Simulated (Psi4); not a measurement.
# GeH3Cl (GeClH3) at MP2/cc-pVTZ

Aim: the vertical singlet–triplet gap of GeH3Cl (GeClH3) at MP2/cc-pVTZ, from 2 runs. 

The results are computed with Psi4 1.11.

6 further runs of the same task are left out: 5 that didn't finish, 1 set aside as unsound or not needed.

**Experimental background.**

The values here refer to the free GeH₃Cl molecule, a symmetric top of C₃ᵥ symmetry, and all are compiled values from reference works. The Ge–Cl bond length is 2.150 Å, from infrared and microwave spectroscopy of the gas [3]. The total electric dipole moment in the gas phase is 2.13 ± 0.02 D [2].

Vibrational spectroscopy of the gas gives all six fundamentals, three of species a₁ and three doubly degenerate ones of species e. The Ge–H stretches lie at 2121 cm⁻¹ (ν₁, a₁) and 2129.1 cm⁻¹ (ν₄, e) [1]. The GeH₃ deformations follow at 848 cm⁻¹ (ν₂, a₁) and 874.7 cm⁻¹ (ν₅, e), and the GeH₃ rock at 603.9 cm⁻¹ (ν₆, e) [1]. The lowest fundamental, mainly the Ge–Cl stretch, is at 423 cm⁻¹ (ν₃, a₁) [1]. The two Ge–H stretches are thus only about 8 cm⁻¹ apart, with the degenerate one higher, while the two deformations differ by about 27 cm⁻¹ in the same order.

These are observed fundamentals, and anharmonicity places the two Ge–H stretches some tens of cm⁻¹ below the corresponding harmonic frequencies, with much smaller effects expected for the Ge–Cl stretch. The compiled values suit a general check of a calculation better than a fine test.

Sources

[1] a printed reference work, on vibrational frequencies of small polyatomic molecules
[2] a printed reference work, on gas-phase electric dipole moments of inorganic molecules
[3] a printed reference work, on gas-phase molecular structures, bond lengths and angles

This is context; the session makes no direct comparison.

### Step 1. The system as given

The species is GeH3Cl (5 atoms), meant as a singlet with charge 0. As SMILES, `[H][Ge]([H])([H])[Cl]`. The shape comes from GFN2-xTB, which is rough for such elements, and wasn't checked as a minimum.

Bond lengths: Ge1–Cl2 2.085 Å, Ge1–H3 1.500 Å, Ge1–H4 1.500 Å, Ge1–H5 1.500 Å. Angles: Cl2–Ge1–H3 108.9°, Cl2–Ge1–H4 108.9°, Cl2–Ge1–H5 109.0°, H3–Ge1–H4 110.0°, H3–Ge1–H5 110.0°, H4–Ge1–H5 110.0°.

### Step 2. The energy at MP2/cc-pVTZ

input.json reads:

```json
{
  "schema_name": "qcschema_input",
  "schema_version": 1,
  "molecule": {
    "schema_name": "qcschema_molecule",
    "schema_version": 2,
    "symbols": ["Ge", "Cl", "H", "H", "H"],
    "geometry": [-0.00175745, 0.00198421, -0.23663151, 0.0234893, -0.03564023, 3.70382541, 2.67343334, 0.01953977, -1.17306639, -1.35551945, 2.32946539, -1.12247842, -1.33964575, -2.31536804, -1.1716302],
    "molecular_charge": 0,
    "molecular_multiplicity": 1,
    "fix_symmetry": "c1",
    "fix_com": true,
    "fix_orientation": true
  },
  "driver": "energy",
  "model": {
    "method": "mp2",
    "basis": "cc-pVTZ"
  },
  "keywords": {
    "puream": true,
    "e_convergence": 1e-09,
    "d_convergence": 1e-08,
    "scf_type": "pk",
    "num_frozen_docc": 14,
    "mp2_type": "conv"
  }
}
```

On the command line:

```sh
psi4 --qcschema input.json -n 1 --memory 1600MB
```

stdout:

```text
Psi4 1.11 release

   => Loading Basis Set <=

    Name: CC-PVTZ
    Role: ORBITAL
    Keyword: BASIS

         ---------------------------------------------------------
                                   SCF
                              RHF Reference
                        1 Threads,   1525 MiB Core
         ---------------------------------------------------------

  ==> Geometry <==

    Molecular point group: c1
    Full point group: C1

    Geometry (in Bohr), charge = 0, multiplicity = 1:

       Center              X                  Y                   Z               Mass
    ------------   -----------------  -----------------  -----------------  -----------------
         GE          -0.001757450000     0.001984210000    -0.236631510000    73.921177761000
         CL           0.023489300000    -0.035640230000     3.703825410000    34.968852682000
         H            2.673433340000     0.019539770000    -1.173066390000     1.007825032230
         H           -1.355519450000     2.329465390000    -1.122478420000     1.007825032230
         H           -1.339645750000    -2.315368040000    -1.171630200000     1.007825032230

  Running in c1 symmetry.

  Rotational constants: A =      2.76946  B =      0.12068  C =      0.12068 [cm^-1]
  Rotational constants: A =  83026.43605  B =   3618.02986  C =   3617.94121 [MHz]
  Nuclear repulsion =  181.749033631868542

  Charge       = 0
  Multiplicity = 1
  Electrons    = 52
  Nalpha       = 26
  Nbeta        = 26

  ==> Algorithm <==

  SCF Algorithm Type is PK.
  DIIS enabled.
  MOM disabled.
  Fractional occupation disabled.
  Guess Type is SAD.
  Energy threshold   = 1.00e-09
  Density threshold  = 1.00e-08
  Integral threshold = 1.00e-12

  ==> Primary Basis <==

  Basis Set: CC-PVTZ
    Blend: CC-PVTZ
    Number of shells: 45
    Number of basis functions: 119
    Number of Cartesian functions: 133
    Spherical Harmonics?: true
    Max angular momentum: 3

  ==> Integral Setup <==

  Using in-core PK algorithm.
   Calculation information:
      Number of atoms:                   5
      Number of AO shells:              45
      Number of primitives:            203
      Number of atomic orbitals:       133
      Number of basis functions:       119

      Integral cutoff                 1.00e-12
      Number of threads:                 1

  Performing in-core PK
  Using 50986740 doubles for integral storage.
  We computed 533425 shell quartets total.
  Whereas there are 536130 unique shell quartets.

  ==> DiskJK: Disk-Based J/K Matrices <==

    J tasked:                  Yes
    K tasked:                  Yes
    wK tasked:                  No
    Memory [MiB]:             1144
    Schwarz Cutoff:          1E-12

  Minimum eigenvalue in the overlap matrix is 1.9622927818E-03.
  Reciprocal condition number of the overlap matrix is 3.8718927197E-04.
    Using symmetric orthogonalization.

  ==> Pre-Iterations <==

  SCF Guess: Superposition of Atomic Densities via on-the-fly atomic UHF (no occupation information).

   -------------------------
    Irrep   Nso     Nmo
   -------------------------
     A        119     119
   -------------------------
    Total     119     119
   -------------------------

  ==> Iterations <==

                        Total Energy        Delta E     RMS |[F,P]|

   @RHF iter SAD: -2532.83176263064706   -2.53283e+03   0.00000e+00
   @RHF iter   1: -2535.68345843100542   -2.85170e+00   1.67749e-02 ADIIS/DIIS
   @RHF iter   2: -2536.30247005839874   -6.19012e-01   1.26375e-02 ADIIS/DIIS
   @RHF iter   3: -2536.70287091171576   -4.00401e-01   7.59246e-04 ADIIS/DIIS
   @RHF iter   4: -2536.70659012863825   -3.71922e-03   1.46571e-04 ADIIS/DIIS
   @RHF iter   5: -2536.70686012678925   -2.69998e-04   2.39828e-05 DIIS
   @RHF iter   6: -2536.70687442685903   -1.43001e-05   7.09806e-06 DIIS
   @RHF iter   7: -2536.70687541970801   -9.92849e-07   1.90641e-06 DIIS
   @RHF iter   8: -2536.70687549434933   -7.46413e-08   4.32025e-07 DIIS
   @RHF iter   9: -2536.70687549774038   -3.39105e-09   7.80316e-08 DIIS
   @RHF iter  10: -2536.70687549784725   -1.06866e-10   1.85784e-08 DIIS
   @RHF iter  11: -2536.70687549784725    0.00000e+00   3.68681e-09 DIIS
  Energy and wave function converged.

  ==> Post-Iterations <==

    Orbital Energies [Eh]
    ---------------------

    Doubly Occupied:

       1A   -405.255766     2A   -104.824392     3A    -52.163525
       4A    -46.251126     5A    -46.250354     6A    -46.250352
       7A    -10.551612     8A     -8.018247     9A     -8.016814
      10A     -8.016814    11A     -7.210744    12A     -5.187776
      13A     -5.185165    14A     -5.185161    15A     -1.665328
      16A     -1.662248    17A     -1.662244    18A     -1.657080
      19A     -1.657073    20A     -1.093103    21A     -0.744593
      22A     -0.523533    23A     -0.523456    24A     -0.518733
      25A     -0.445574    26A     -0.445549

    Virtual:

      27A      0.108285    28A      0.156304    29A      0.156373
      30A      0.169225    31A      0.261010    32A      0.261028
      33A      0.272563    34A      0.304407    35A      0.351272
      36A      0.351316    37A      0.398499    38A      0.398637
      39A      0.398860    40A      0.513057    41A      0.549591
      42A      0.549683    43A      0.592925    44A      0.592995
      45A      0.696464    46A      0.740932    47A      0.741050
      48A      0.793560    49A      0.805491    50A      0.805785
      51A      0.812915    52A      0.975797    53A      0.976069
      54A      1.003184    55A      1.190965    56A      1.220468
      57A      1.220641    58A      1.246034    59A      1.246539
      60A      1.340324    61A      1.380079    62A      1.380284
      63A      1.436512    64A      1.493350    65A      1.493677
      66A      1.527868    67A      1.538790    68A      1.539063
      69A      1.545361    70A      1.712766    71A      1.774247
      72A      1.774323    73A      2.043882    74A      2.044264
      75A      2.069260    76A      2.279067    77A      2.279089
      78A      2.344117    79A      2.344162    80A      2.382948
      81A      2.412499    82A      2.416755    83A      2.477810
      84A      2.477847    85A      2.619748    86A      2.619772
      87A      2.632353    88A      2.757907    89A      2.783935
      90A      2.784063    91A      3.047116    92A      3.047951
      93A      3.266625    94A      3.416655    95A      3.489222
      96A      3.489255    97A      3.637098    98A      3.637380
      99A      3.661229   100A      3.820267   101A      3.847293
     102A      3.847881   103A      3.967525   104A      3.975974
     105A      3.976212   106A      4.128520   107A      4.163406
     108A      4.163445   109A      4.210513   110A      4.216275
     111A      4.384985   112A      4.385576   113A      4.388609
     114A      4.535087   115A      4.535455   116A      5.031733
     117A      5.031892   118A      5.154521   119A      5.377835

    Final Occupation by Irrep:
              A
    DOCC [    26 ]
    NA   [    26 ]
    NB   [    26 ]

  @RHF Final Energy: -2536.70687549784725

   => Energetics <=

    Nuclear Repulsion Energy =            181.7490336318685422
    One-Electron Energy =               -3894.9790972329492433
    Two-Electron Energy =                1176.5231881032329966
    Total Energy =                      -2536.7068754978472498

Computation Completed

Properties will be evaluated at   0.000000,   0.000000,   0.000000 [a0]

Properties computed using the SCF density matrix

 Multipole Moments:

 ------------------------------------------------------------------------------------
     Multipole            Electronic (a.u.)      Nuclear  (a.u.)        Total (a.u.)
 ------------------------------------------------------------------------------------

 L = 1.  Multiply by 2.5417464519 to convert [e a0] to [Debye]
 Dipole X            :         -0.3258478            0.3213478           -0.0045000
 Dipole Y            :          0.5147690           -0.5087521            0.0060169
 Dipole Z            :        -52.5861234           51.9256486           -0.6604747
 Magnitude           :                                                    0.6605175

 ------------------------------------------------------------------------------------

	total time  =         49 seconds =       0.82 minutes
 MINTS: Wrapper to libmints.

   Calculation information:
      Number of threads:                 1
      Number of atoms:                   5
      Number of AO shells:              45
      Number of SO shells:              45
      Number of primitives:            203
      Number of atomic orbitals:       133
      Number of basis functions:       119

      Number of irreps:                  1
      Integral cutoff                 1.00e-12
      Number of functions per irrep: [ 119 ]

 OEINTS: Overlap, kinetic, potential, dipole, and quadrupole integrals
         stored in file 35.

      Computing two-electron integrals...done
      Computed 24510940 non-zero two-electron integrals.
        Stored in file 33.

  Module OCC Options:
  ----------------------------------------------------------------------------
  ACTIVE                        => (empty)
  BASIS_RELATIVISTIC            => (empty)
  BENCH                         => (empty)
  CACHELEVEL                    => (empty)
  CCL_ENERGY                    => (empty)
  CC_MAXITER                    => (empty)
  CC_TYPE                       => (empty)
  CEPA_OS_SCALE                 => (empty)
  CEPA_SOS_SCALE                => (empty)
  CEPA_SS_SCALE                 => (empty)
  CEPA_TYPE                     => (empty)
  CI_TYPE                       => (empty)
  CUBEPROP_BASIS_FUNCTIONS      => (empty)
  CUBEPROP_FILEPATH             => (empty)
  CUBEPROP_ISOCONTOUR_THRESHOLD => (empty)
  CUBEPROP_ORBITALS             => (empty)
  CUBEPROP_TASKS                => (empty)
  CUBIC_BASIS_TOLERANCE         => (empty)
  CUBIC_BLOCK_MAX_POINTS        => (empty)
  CUBIC_GRID_OVERAGE            => (empty)
  CUBIC_GRID_SPACING            => (empty)
  CUTOFF                        => (empty)
  DDX                           => (empty)
  DEBUG                         => (empty)
  DERTYPE                       => (empty)
  DF_BASIS_CC                   => (empty)
  DIE_IF_NOT_CONVERGED          => (empty)
  DIIS_MAX_VECS                 => (empty)
  DIIS_MIN_VECS                 => (empty)
  DKH_ORDER                     => (empty)
  DOCC                          => (empty)
  DO_DIIS                       => (empty)
  DO_LEVEL_SHIFT                => (empty)
  DO_SCS                        => (empty)
  DO_SOS                        => (empty)
  E3_SCALE                      => (empty)
  EA_POLES                      => (empty)
  EKT_EA                        => (empty)
  EKT_IP                        => (empty)
  EP_EA_POLES                   => (empty)
  EP_IP_POLES                   => (empty)
  EP_MAXITER                    => (empty)
  EXTERNAL_POTENTIAL_SYMMETRY   => (empty)
  E_CONVERGENCE                 => 1e-09           !
  FREEZE_CORE                   => (empty)
  FREEZE_CORE_POLICY            => (empty)
  FROZEN_DOCC                   => (empty)
  FROZEN_UOCC                   => (empty)
  INTEGRAL_PACKAGE              => (empty)
  IP_POLES                      => (empty)
  LEVEL_SHIFT                   => (empty)
  LITERAL_CFOUR                 => (empty)
  LS_THC_BASIS_TOLERANCE        => (empty)
  LS_THC_DF                     => (empty)
  LS_THC_PRUNING_SCHEME         => (empty)
  LS_THC_RADIAL_POINTS          => (empty)
  LS_THC_SPHERICAL_POINTS       => (empty)
  LS_THC_S_EPSILON              => (empty)
  LS_THC_WEIGHTS_TOLERANCE      => (empty)
  MAT_NUM_COLUMN_PRINT          => (empty)
  MAX_MOGRAD_CONVERGENCE        => (empty)
  MAX_RADIAL_MOMENT             => (empty)
  MBIS_D_CONVERGENCE            => (empty)
  MBIS_MAXITER                  => (empty)
  MBIS_PRUNING_SCHEME           => (empty)
  MBIS_RADIAL_POINTS            => (empty)
  MBIS_SPHERICAL_POINTS         => (empty)
  MOGRAD_DAMPING                => (empty)
  MOLDEN_WITH_VIRTUAL           => (empty)
  MO_MAXITER                    => (empty)
  MO_READ                       => (empty)
  MO_STEP_MAX                   => (empty)
  MO_WRITE                      => (empty)
  MP2_OS_SCALE                  => (empty)
  MP2_SOS_SCALE                 => (empty)
  MP2_SOS_SCALE2                => (empty)
  MP2_SS_SCALE                  => (empty)
  MP2_TYPE                      => CONV            !
  MP_TYPE                       => (empty)
  NAT_ORBS                      => (empty)
  NUM_FROZEN_DOCC               => 14              !
  NUM_FROZEN_UOCC               => (empty)
  NUM_GPUS                      => (empty)
  OCC_ORBS_PRINT                => (empty)
  OEPROP                        => (empty)
  OPT_METHOD                    => (empty)
  ORBITAL_OPTIMIZER_PACKAGE     => (empty)
  ORB_OPT                       => FALSE           !
  ORB_RESP_SOLVER               => (empty)
  ORTH_TYPE                     => (empty)
  OS_SCALE                      => (empty)
  PARENT_SYMMETRY               => (empty)
  PCG_BETA_TYPE                 => (empty)
  PCG_CONVERGENCE               => (empty)
  PCG_MAXITER                   => (empty)
  PCM                           => (empty)
  PE                            => (empty)
  PRINT                         => (empty)
  PRINT_NOONS                   => (empty)
  PROPERTIES                    => (empty)
  PROPERTIES_ORIGIN             => (empty)
  PUREAM                        => TRUE            !
  QC_MODULE                     => (empty)
  RAS1                          => (empty)
  RAS2                          => (empty)
  RAS3                          => (empty)
  RAS4                          => (empty)
  RELATIVISTIC                  => (empty)
  RELAXED                       => (empty)
  REMP_A                        => (empty)
  RESTRICTED_DOCC               => (empty)
  RESTRICTED_UOCC               => (empty)
  RMS_MOGRAD_CONVERGENCE        => (empty)
  R_CONVERGENCE                 => (empty)
  SCF_TYPE                      => PK              !
  SCREENING                     => (empty)
  SCS_TYPE                      => (empty)
  SOCC                          => (empty)
  SOS_TYPE                      => (empty)
  SPIN_SCALE_TYPE               => NONE            !
  SS_SCALE                      => (empty)
  SYMMETRIZE                    => (empty)
  TPDM_ABCD_TYPE                => (empty)
  WFN                           => (empty)
  WFN_TYPE                      => OMP2            !
  WRITER_FILE_LABEL             => (empty)
  ZORA_BASIS_TOLERANCE          => (empty)
  ZORA_NR_DEBUG                 => (empty)
  ZORA_PRUNING_SCHEME           => (empty)
  ZORA_RADIAL_POINTS            => (empty)
  ZORA_SPHERICAL_POINTS         => (empty)

 ==============================================================================
 ==============================================================================
 ==============================================================================

                             MP2

 ==============================================================================
 ==============================================================================
 ==============================================================================

	MO spaces per irreps...

	IRREP   FC    OCC   VIR  FV
	==============================
	   A    14    12    93    0
	==============================

	Memory is   1600 MB
	Cost of iabc is    152 MB
	Cost of abcd is    568 MB
	Switching to the incore algorithm for iabc..
	Switching to the incore algorithm for abcd..

	Computing MP2 energy using SCF MOs (Canonical MP2)...
	==============================================================================
	Nuclear Repulsion Energy (a.u.)    :   181.74903363186854
	SCF Energy (a.u.)                  : -2536.70687549784725
	REF Energy (a.u.)                  : -2536.70687549784725
	Alpha-Alpha Contribution (a.u.)    :    -0.04881505007068
	Alpha-Beta Contribution (a.u.)     :    -0.29990275840986
	Beta-Beta Contribution (a.u.)      :    -0.04881505007068
	Scaled_SS Correlation Energy (a.u.):    -0.03254336671378
	Scaled_OS Correlation Energy (a.u.):    -0.35988331009183
	SCS-MP2 Total Energy (a.u.)        : -2537.09930217465308
	SOS-MP2 Total Energy (a.u.)        : -2537.06675880793910
	SCSN-MP2 Total Energy (a.u.)       : -2536.87870447409568
	SCS-MP2-VDW Total Energy (a.u.)    : -2537.13956607868249
	SOS-PI-MP2 Total Energy (a.u.)     : -2537.12673935962084
	MP2 Correlation Energy (a.u.)      :    -0.39753285855121
	MP2 Total Energy (a.u.)            : -2537.10440835639838
	==============================================================================

	total time  =          4 seconds =       0.07 minutes

    Psi4 run time: 0:01:31.04
```

The result, in JSON:

```text
{
 "driver": "energy",
 "model": {
  "method": "mp2",
  "basis": "cc-pVTZ"
 },
 "success": true,
 "return_result": -2537.1044083563984,
 "properties": {
  "calcinfo_nbasis": 119,
  "calcinfo_nmo": 119,
  "calcinfo_nalpha": 26,
  "calcinfo_nbeta": 26,
  "calcinfo_natom": 5,
  "nuclear_repulsion_energy": 181.74903363186854,
  "return_energy": -2537.1044083563984,
  "scf_one_electron_energy": -3894.9790972329492,
  "scf_two_electron_energy": 1176.523188103233,
  "scf_dipole_moment": [-0.004499999674845434, 0.00601691913548541, -0.6604747416677128],
  "scf_total_energy": -2536.7068754978472,
  "scf_iterations": 11,
  "mp2_same_spin_correlation_energy": -0.09763010014135488,
  "mp2_opposite_spin_correlation_energy": -0.2999027584098596,
  "mp2_singles_energy": 0.0,
  "mp2_doubles_energy": -0.39753285855121445,
  "mp2_correlation_energy": -0.39753285855113063,
  "mp2_total_energy": -2537.1044083563984
 }
}
```

It took 92 s on 1 thread of Intel Xeon Platinum 8259CL at 2.50GHz (Skylake/Cascade Lake), shared host; peak memory 1.4 GiB.

(Continued in part 2 of 2.)
